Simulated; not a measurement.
**NaTcO3 and its elements: formation energy from the elements, by script**

Computed with the Python package of the program. Level of theory: DFT PBEsol, plane waves, PAW.

## (1) The system

NaTcO3 Pm-3m: The structure is cubic, space group Pm-3m (No. 221). The conventional cell has a = 3.815 Å, b = 3.815 Å, c = 3.815 Å, α = 90.00°, β = 90.00°, γ = 90.00°. Na (site symmetry m-3m) has 12 O at 2.70 Å as nearest neighbours. Around Tc (site symmetry m-3m) lie 6 O at 1.91 Å. Around O (site symmetry 4/mmm) lie 2 Tc at 1.91 Å and 4 Na at 2.70 Å.

Na Im-3m: Symmetry: Im-3m, No. 229, cubic system. The conventional cell has a = 4.282 Å, b = 4.282 Å, c = 4.282 Å, α = 90.00°, β = 90.00°, γ = 90.00°. Na (site symmetry m-3m) has 8 Na at 3.71 Å as nearest neighbours.

Tc P6_3/mmc: The structure is hexagonal, space group P6_3/mmc (No. 194). Conventional cell: a = 2.740 Å, b = 2.740 Å, c = 4.398 Å, α = 90.00°, β = 90.00°, γ = 120.00°. Tc (site symmetry -6m2) is surrounded by 12 Tc at 2.71 to 2.74 Å.

O in a box: It takes space group Pmmm (No. 47, orthorhombic). Conventional cell: a = 9.000 Å, b = 9.500 Å, c = 10.000 Å, α = 90.00°, β = 90.00°, γ = 90.00°. Around O (site symmetry mm2) lie 1 O at 1.23 Å.

The script holds or builds the structure itself.

## (2) The code

Input file run_formation.py:

```python
from collections import Counter
import logging
import sys
import warnings

import dft as az
import numpy as np

logging.basicConfig(stream=sys.stdout, format="%(levelname)s %(message)s")
logger = logging.getLogger("calc")
logger.setLevel(logging.INFO)

PHASES = {
    "NaTcO3": (
        [(3.815374, 0.0, 0.0), (0.0, 3.815374, 0.0), (0.0, 0.0, 3.815374)],
        [
            ("Na", (0.0, 0.0, 0.0)),
            ("Tc", (0.5, 0.5, 0.5)),
            ("O", (0.5, 0.5, 0.0)),
            ("O", (0.5, 0.0, 0.5)),
            ("O", (0.0, 0.5, 0.5)),
        ],
    ),
    "Na": (
        [(-2.141, 2.141, 2.141), (2.141, -2.141, 2.141), (2.141, 2.141, -2.141)],
        [
            ("Na", (0.0, 0.0, 0.0)),
        ],
    ),
    "Tc": (
        [(2.74, 0.0, 0.0), (-1.37, 2.37291, 0.0), (0.0, 0.0, 4.398)],
        [
            ("Tc", (1 / 3, 2 / 3, 0.25)),
            ("Tc", (2 / 3, 1 / 3, 0.75)),
        ],
    ),
    "O2": (
        [(9.0, 0.0, 0.0), (0.0, 9.5, 0.0), (0.0, 0.0, 10.0)],
        [
            ("O", (0.5, 0.5, 0.4385)),
            ("O", (0.5, 0.5, 0.5615)),
        ],
    ),
}


def build(vectors, sites):
    crystal = az.Crystal(lattice=az.Lattice.of(vectors))
    for symbol, position in sites:
        crystal = crystal.atom(symbol, position)
    return crystal

POLARISED = {"O2"}

GASES = {"O2"}


def ground_state(name, crystal):
    calc = (
        crystal.calculation()
        .functional("pbesol")
        .basis(620)
        .kpoints(spacing=0.33)
        .occupations("fermi_dirac", width=0.02)
        .stress()
    )
    if name in POLARISED:
        calc = calc.spin("collinear")
    if name in GASES:
        return calc.kpoints(1, 1, 1).relax(force_tolerance=0.03).run(threads=1, pin="off")
    calc = calc.relax(force_tolerance=0.03, cell=True)
    return calc.run(threads=1, pin="off")


def counts(outcome):
    return Counter(site.symbol for site in outcome.lattice.sites)

def formation_energy(outcome, mu):
    n = counts(outcome)
    return (outcome.report["energy_sigma0_ev"] - sum(k * mu[element] for element, k in n.items())) / sum(n.values())


def volume_per_atom(outcome):
    return abs(np.linalg.det(outcome.lattice.cell_ang)) / len(outcome.lattice.sites)


def main() -> None:
    warnings.simplefilter("ignore")

    phases = {name: build(*cell) for name, cell in PHASES.items()}
    phases["O2"] = phases["O2"].moments(O=1.0)

    done = {name: ground_state(name, crystal) for name, crystal in phases.items()}

    references = {"Na": "Na", "Tc": "Tc", "O": "O2"}
    mu = {element: done[name].report["energy_sigma0_ev"] / len(done[name].lattice.sites) for element, name in references.items()}

    target = done["NaTcO3"]
    heat = formation_energy(target, mu)
    n = counts(target)
    print("cell content:", dict(n), " volume", round(volume_per_atom(target), 3), "A^3/atom")
    print("formation energy", round(heat, 4), "eV/atom,", round(heat * sum(n.values()), 4), "eV per cell")
    print("bound against the elements" if heat < 0 else "unbound against the elements")


if __name__ == "__main__":
    main()
```

## (3) What the engine is handed

The engine receives this input (first run):

```yaml
crystal:
  lattice:
    - [3.815374, 0.0, 0.0]
    - [0.0, 3.815374, 0.0]
    - [0.0, 0.0, 3.815374]
  atoms:
    - { symbol: Na, position: [0.0, 0.0, 0.0] }
    - { symbol: Tc, position: [0.5, 0.5, 0.5] }
    - { symbol: O, position: [0.5, 0.5, 0.0] }
    - { symbol: O, position: [0.5, 0.0, 0.5] }
    - { symbol: O, position: [0.0, 0.5, 0.5] }
basis:
  ecutwfc: 620.0
kpoints:
  mp_grid:
    kspacing: 0.33
hamiltonian:
  xc: pbesol
scf:
  occupations:
    method: fermi_dirac
    width: 0.02
relax:
  f_tol: 0.03
  cell: {}
output:
  stress: true
```

## (4) The run

Command:

```
python run_formation.py
```

Q: Estimate wall time and peak memory on 1 thread of Arm Neoverse V2, shared host.

About 57 s, with a peak of 1.1 GiB.
